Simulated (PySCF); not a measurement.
# SiH2 (SMILES [H][Si][H]): levels of theory compared

We compute a comparison of 5 runs (M06-2X/SBKJC, PBE0/SBKJC, UPBE0/SBKJC, UMP2/SBKJC, FCI/SBKJC) of SiH2. The job is set up through a Python script.

The calculation is run with PySCF 2.14.0.

9 further runs of the same task are left out: 9 set aside as unsound or not needed.

**Experimental background.**

Silylene is a bent molecule with a singlet ground state, in which silicon keeps a lone pair of largely s character and binds the two hydrogens mainly through its p orbitals, so that the H–Si–H angle lies close to a right angle. Reference works give this angle as 92.5° [1] and, for the effective r₀ structure, 92.1° [4]; the Si–H bond length is given as 0.1516 nm [1].

The compiled rotational constants of the ground vibrational level are A₀ = 8.096 cm⁻¹, B₀ = 7.021 cm⁻¹ and C₀ = 3.700 cm⁻¹ [4]. Zero-point motion lowers them slightly, by roughly 2% or less, from the constants of the static equilibrium geometry.

The lone pair also governs the lowest singlet excitation, Ã ¹B₁ ← X̃¹A₁, which promotes one of its electrons into the empty out-of-plane p orbital. Laser-induced fluorescence in silane or disilane plasmas uses excitation at 580 nm [5]. This wavelength pumps a single vibronic band, and is neither an absorption maximum nor a vertical excitation energy.

For the energy of forming the molecule from the elements, a reference work gives an enthalpy of 273 ± 2 kJ/mol for the singlet at 298 K [3]. Older compiled values are lower: kinetic work is quoted at 243, 248, 254 ± 5 and 256 ± 5 kJ/mol [1], and another compilation gives 245.2 ± 15 kJ/mol at 298 K [2]. Later work supports a value near 273 kJ/mol, which is therefore the one to set beside a calculation. The comparison requires the singlet state, since the triplet lies well above it. As compiled figures, these values suit a general check of structure and energetics better than a fine test of method.

Sources

[1] a printed reference work, on structures and heats of formation of silylenes
[2] a printed reference work, on heats of formation of free radicals
[3] a printed reference work, on enthalpies of formation of free radicals
[4] a printed reference work, on rotational constants and geometry of small molecules
[5] a printed reference work, on laser-induced fluorescence detection of plasma species

This is context; the session makes no direct comparison.

## (1) The molecule

SiH2 has 3 atoms, charge 0, and is taken as a singlet. SMILES: `[H][Si][H]`. The Si1–H3 distance was set to 2.228 Å, away from the relaxed value. At this shape a bond of the SMILES string is far longer than usual.

Bond lengths: Si1–H2 1.486 Å. A long bond or contact: Si1–H3 2.228 Å.

## (2) The energy at M06-2X/SBKJC (core potential) (run 1)

Input file input.py:

```python
from pyscf import gto, dft

mol = gto.M(
    atom='''
Si     1.068702    -0.049745    -2.159345
H      3.156869    -0.072138    -0.282639
H     -2.107895     0.053234     0.601481
''',
    ecp={'Si': 'sbkjc'},
    unit='bohr',
    verbose=3,
    basis='sbkjc',
    max_memory=1860,
)

ks = dft.RKS(mol, xc='m06-2x')
ks.conv_tol = 1e-10
ks.grids.level = 5
ks.kernel()
if not ks.converged:
    ks = ks.newton().run(ks.mo_coeff, ks.mo_occ)

etot = ks.e_tot
print(f'total energy: {etot:.8f} hartree')
```

The run is started by

```sh
$ OMP_NUM_THREADS=1 python input.py
```

What it wrote:

```text
converged SCF energy = -4.87539558251255
total energy: -4.87539558 hartree
```

Wall time 1.2 s (1 thread of Arm Neoverse V2, shared host); peak memory 0.16 GiB.

## (3) A single-point energy at PBE0/SBKJC (core potential) (run 2)

Input file input.py:

```python
from pyscf import gto, dft

mol = gto.M(
    atom='''
Si     0.565533    -0.026324    -1.142676
H      1.670543    -0.038174    -0.149566
H     -1.115450     0.028170     0.318290
''',
    ecp={'Si': 'sbkjc'},
    verbose=3,
    basis='sbkjc',
    spin=0,
    charge=0,
    max_memory=1860,
)

calc0 = dft.RKS(mol, xc='pbe0')
calc0.conv_tol = 1e-10
calc0.grids.level = 5
calc0.kernel()
if not calc0.converged:
    calc0 = calc0.newton().run(calc0.mo_coeff, calc0.mo_occ)

e_final = calc0.e_tot
print('E = %.10f Eh' % e_final)
```

The run is started by

```sh
$ OMP_NUM_THREADS=1 python input.py
```

What it wrote:

```text
converged SCF energy = -4.90297030664686
E = -4.9029703066 Eh
```

It took 0.9 s on 1 thread of Arm Neoverse V2, shared host; peak memory 0.15 GiB.

Runs 3 to 4 aren't shown in full; the table further down has their settings and results.

## (4) The energy at FCI/SBKJC (core potential) (run 5)

Input file run.py:

```python
from pyscf import gto, scf, mcscf
from pyscf import fci

mol = gto.M(
    atom=[
    ('Si', (0.565533, -0.026324, -1.142676)),
    ('H', (1.670543, -0.038174, -0.149566)),
    ('H', (-1.115450, 0.028170, 0.318290)),
],
    ecp={'Si': 'sbkjc'},
    verbose=3,
    spin=0,
    max_memory=1860,
    basis='sbkjc',
)

mf = scf.RHF(mol)
mf.conv_tol = 1e-10
mf.kernel()
if not mf.converged:
    mf = mf.newton().run(mf.mo_coeff, mf.mo_occ)

cas = mcscf.CASCI(mf, mf.mo_coeff.shape[-1] - 0, (mol.nelec[0] - 0, mol.nelec[1] - 0))  # full CI above the frozen core
cas.fcisolver = fci.direct_spin0.FCI(mol)  # even spin states alone
cas.kernel()
print('<S^2> = %.4f' % cas.fcisolver.spin_square(cas.ci, cas.ncas, cas.nelecas)[0])
etot = cas.e_tot
print('E(%s) = %.9f' % ('FCI', etot))
```

The run is started by

```sh
$ OMP_NUM_THREADS=1 python run.py
```

What it wrote:

```text
converged SCF energy = -4.73920270689249
CASCI E = -4.81698668523434  E(CI) = -7.37906110065183  S^2 = 0.0000000
<S^2> = 0.0000
E(FCI) = -4.816986685
```

Run time: 0.96 s. Hardware: 1 thread of Arm Neoverse V2, shared host; peak memory 0.13 GiB.

## (5) All runs side by side

| run | level | follow instability | integration grid | energy (Eh) | dipole moment (D) of the reference | HOMO energy (eV) | LUMO energy (eV) | wall time |
| --- | --- | --- | --- | --- | --- | --- | --- | --- |
| 1 | M06-2X/SBKJC (core potential) | – | 5 | -4.875396 | 1.54 | -7.51 | -2.68 | 1.2 s |
| 2 | PBE0/SBKJC (core potential) | – | 5 | -4.902970 | 1.45 | -6.72 | -3.55 | 0.9 s |
| 3 | UPBE0/SBKJC (core potential) | yes | 5 | -4.902970 | 1.45 | -6.72 | -3.55 | 2.4 s |
| 4 | UMP2/SBKJC (core potential) | yes | – | -4.779119 | 1.28 | -8.51 | -0.27 | 0.62 s |
| 5 | FCI/SBKJC (core potential) | – | – | -4.816987 | 1.68 | -8.84 | -0.40 | 0.96 s |

## (6) Outcome

| quantity | value |
| --- | --- |
| run 5: total energy | -4.81699 Eh |
| run 5: dipole moment (Hartree–Fock density) | 1.68 D |
| run 5: HOMO energy (Hartree–Fock orbitals) | -8.84 eV |
| run 5: LUMO energy (Hartree–Fock orbitals) | -0.40 eV |
| run 5: HOMO–LUMO gap (Hartree–Fock orbitals) | 8.44 eV |
| run 5: correlation energy | -77.8 mEh |

In words: Against full CI in this basis: UMP2 +37.9 mEh. Over runs 1, 2, 3 the dipole moment (its size) runs from 1.45 D (PBE0/SBKJC) to 1.54 D (M06-2X/SBKJC). Over runs 1, 2, 3 the HOMO–LUMO gap runs from 3.18 eV (PBE0/SBKJC) to 4.84 eV (M06-2X/SBKJC). Totals of different functionals can't be ranked against each other. Spin contamination of the reference: run 4 ⟨S²⟩ = 0.50. All runs together took 6 s, the longest 2.4 s.
